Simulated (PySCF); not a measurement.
**PH (SMILES [PH]) at 6 levels**

We compute a comparison of 6 runs (U-revPBE/cc-pVTZ, UBHLYP/cc-pVTZ, UCAM-B3LYP/cc-pVTZ, UPBE/cc-pVTZ, UPBE0/cc-pVTZ, UCCSD(T)/cc-pVTZ) of PH. Input form: a Python script.

Program for the calculation: PySCF 2.14.0.

6 further runs of the same task are left out: 6 set aside as unsound or not needed. Runs told in other sessions of the task aren't counted.

**Experimental background.**

The values here are for the free PH radical in the gas phase and its deuterated form PD, all taken from reference works. For the X ³Σ⁻ ground state, an equilibrium P–H bond length of 1.422 Å is tabulated [2]. Rotational analysis of the emission bands of ³¹P²H gives r₀ = 1.429 Å in the same state and 1.461 Å in the excited A ³Π state [3], so the bond lengthens by 0.032 Å on excitation. The r₀ values are effective lengths for the lowest vibrational level and include zero-point motion, which makes them longer than the equilibrium length by roughly 0.01 Å.

The rotational constants B₀, from the electronic emission spectrum, are 8.412 cm⁻¹ (X ³Σ⁻) and 8.025 cm⁻¹ (A ³Π) for ³¹P¹H, and 4.363 and 4.175 cm⁻¹ for the same two states of ³¹P²H [3]. Deuteration nearly halves B₀ because it almost doubles the reduced mass, while the drop from X to A in both isotopologues reflects the longer bond of the excited state. These constants also refer to the lowest vibrational level, and so lie slightly below the equilibrium constants.

The harmonic frequency ωₑ of the ground state is tabulated as 2380 cm⁻¹ [2], but this is an old value, and later measurements give about 2365 cm⁻¹. The electron affinity of the neutral radical is 1.03 eV [1].

Sources

[1] a printed reference work, on molecular dipole moments, polarizabilities and electron affinities
[2] a printed reference work, on ab initio calculations of small molecule properties
[3] a printed reference work, on spectroscopic constants of diatomic molecules

The runs below aren't set against these values.

## Step 1: The system as given

PH has 2 atoms, charge 0, and is taken as a triplet. SMILES: `[PH]`. The P1–H2 distance was set to 1.609 Å, away from the relaxed value.

Bond lengths: P1–H2 1.609 Å.

## Step 2: A single-point energy at U-revPBE/cc-pVTZ (run 1)

Input file run.py:

```python
from pyscf import gto, dft

mol = gto.M(
    atom='''
P      0.000000     0.000000    -0.209830
H      0.000000     0.000000     1.399070
''',
    max_memory=1860,
    charge=0,
    verbose=4,
    spin=2,
    basis='cc-pvtz',
)

ks = dft.UKS(mol)
ks.xc = 'revpbe'
ks.grids.level = 5
ks.conv_tol = 1e-10
ks.kernel()
if not ks.converged:
    ks = ks.newton().run(ks.mo_coeff, ks.mo_occ)

etot = ks.e_tot
print('Final energy', etot)
```

Launch:

```
OMP_NUM_THREADS=1 python run.py
```

Output:

```text
PySCF version 2.14.0

[... 53 lines left out ...]
WARN: HOMO -0.196740176786853 >= LUMO -0.19674017678685
[... 38 lines left out ...]
converged SCF energy = -341.819217611612  <S^2> = 2.0078951  2S+1 = 3.0052588
Final energy -341.81921761161186
```

Wall time 3.3 s (1 thread of Arm Neoverse V1, shared host); peak memory 0.25 GiB.

## Step 3: The energy at UBHLYP/cc-pVTZ (run 2)

Input file calc.py:

```python
from pyscf import gto, dft

mol = gto.M(
    atom=[
    ('P', (0.000000, 0.000000, -0.209830)),
    ('H', (0.000000, 0.000000, 1.399070)),
],
    verbose=3,
    max_memory=1860,
    charge=0,
    spin=2,
    basis='cc-pvtz',
)

mf = dft.UKS(mol, xc='bhandhlyp')
mf.grids.level = 5
mf.conv_tol = 1e-10
mf.kernel()
if not mf.converged:
    mf = mf.newton().run(mf.mo_coeff, mf.mo_occ)

e_final = mf.e_tot
print('E(%s) = %.9f' % ('BHLYP', e_final))
```

Launch:

```
OMP_NUM_THREADS=1 python calc.py
```

Output:

```text
WARN: HOMO -0.19298595758599 >= LUMO -0.192985957586

converged SCF energy = -341.881708789757  <S^2> = 2.0090415  2S+1 = 3.0060216
E(BHLYP) = -341.881708790
```

Run time: 3.9 s. Hardware: 1 thread of Arm Neoverse V1, shared host; peak memory 0.25 GiB.

Runs 3 to 4 aren't shown in full; the table further down has their settings and results.

## Step 4: The energy at UPBE0/cc-pVTZ (run 5)

Input file job.py:

```python
from pyscf import gto, dft

mol = gto.Mole()
mol.atom = '''
P    0.000000   0.000000  -0.209830
H    0.000000   0.000000   1.399070
'''
mol.max_memory = 1860
mol.spin = 2
mol.verbose = 3
mol.basis = 'cc-pvtz'
mol.build()

ks = dft.UKS(mol, xc='pbe0')
ks.grids.level = 5
ks.conv_tol = 1e-10
ks.kernel()
if not ks.converged:
    ks = ks.newton().run(ks.mo_coeff, ks.mo_occ)

etot = ks.e_tot
print('E = %.10f Eh' % etot)
```

Launch:

```
OMP_NUM_THREADS=1 python job.py
```

Output:

```text
WARN: HOMO -0.19926832869348 >= LUMO -0.199268328693481

converged SCF energy = -341.749744392319  <S^2> = 2.0092919  2S+1 = 3.0061882
E = -341.7497443923 Eh
```

It took 3.6 s on 1 thread of Arm Neoverse V1, shared host; peak memory 0.25 GiB.

## Step 5: A single-point energy at UCCSD(T)/cc-pVTZ (run 6)

Input file geometry.xyz:

```xyz
2

P      0.000000     0.000000    -0.209830
H      0.000000     0.000000     1.399070
```

Input file input.py:

```python
from pyscf import gto, cc

mol = gto.M(
    atom='geometry.xyz',
    spin=2,
    max_memory=1860,
    basis='cc-pvtz',
    verbose=3,
)

myscf = mol.UHF()
myscf.conv_tol = 1e-10
myscf.kernel()
if not myscf.converged:
    myscf = myscf.newton().run(myscf.mo_coeff, myscf.mo_occ)

mycc = cc.CCSD(myscf, frozen=5)
mycc.kernel()
e_t = mycc.ccsd_t()
energy = mycc.e_tot + e_t
print('E(%s) = %.9f' % ('CCSD(T)', energy))
```

Launch:

```
OMP_NUM_THREADS=1 python input.py
```

Output:

```text
WARN: HOMO -0.16517128871289 >= LUMO -0.165171288712891

converged SCF energy = -341.286254957019  <S^2> = 2.0262846  2S+1 = 3.0174722
E(UCCSD) = -341.4187189292276  E_corr = -0.1324639722082547
UCCSD(T) correction = -0.00485066573596618
E(CCSD(T)) = -341.423569595
```

It took 2.8 s on 1 thread of Arm Neoverse V1, shared host; peak memory 0.29 GiB.

## Step 6: All runs side by side

```
run               level  integration grid  frozen core orbitals  energy (Eh)  dipole moment (D) of the reference  HOMO energy (eV)  LUMO energy (eV)  wall time
  1    U-revPBE/cc-pVTZ                 5                     –  -341.819218                                0.22             -6.15             -3.82      3.3 s
  2      UBHLYP/cc-pVTZ                 5                     –  -341.881709                                0.20             -8.37             -1.96      3.9 s
  3  UCAM-B3LYP/cc-pVTZ                 5                     –  -341.886416                                0.22             -8.61             -1.89      4.8 s
  4        UPBE/cc-pVTZ                 5                     –  -341.718593                                0.23             -6.16             -3.92      3.3 s
  5       UPBE0/cc-pVTZ                 5                     –  -341.749744                                0.26             -7.42             -2.83      3.6 s
  6    UCCSD(T)/cc-pVTZ                 –                     5  -341.423570                                0.24            -10.57              1.28      2.8 s
```

## Step 7: Summary of results

| quantity | value |
| --- | --- |
| run 6: total energy | -341.42357 Eh |
| run 6: dipole moment (Hartree–Fock density) | 0.24 D |
| run 6: HOMO energy (Hartree–Fock orbitals) (highest over α and β) | -10.57 eV |
| run 6: LUMO energy (Hartree–Fock orbitals) (lowest over α and β) | 1.28 eV |
| run 6: correlation energy (5 core orbitals frozen) | -137.3 mEh |
| run 6: (T) correction | -4.85 mEh |
| run 6: ⟨S²⟩ of the reference determinant | 2.026 |
| run 6: T1 diagnostic | 0.018 |

**Reading.** Over runs 1, 2, 3, 4, 5 the dipole moment (its size) runs from 0.20 D (UBHLYP/cc-pVTZ) to 0.26 D (UPBE0/cc-pVTZ). Totals of different functionals can't be ranked against each other. All runs together took 22 s, the longest 4.8 s.
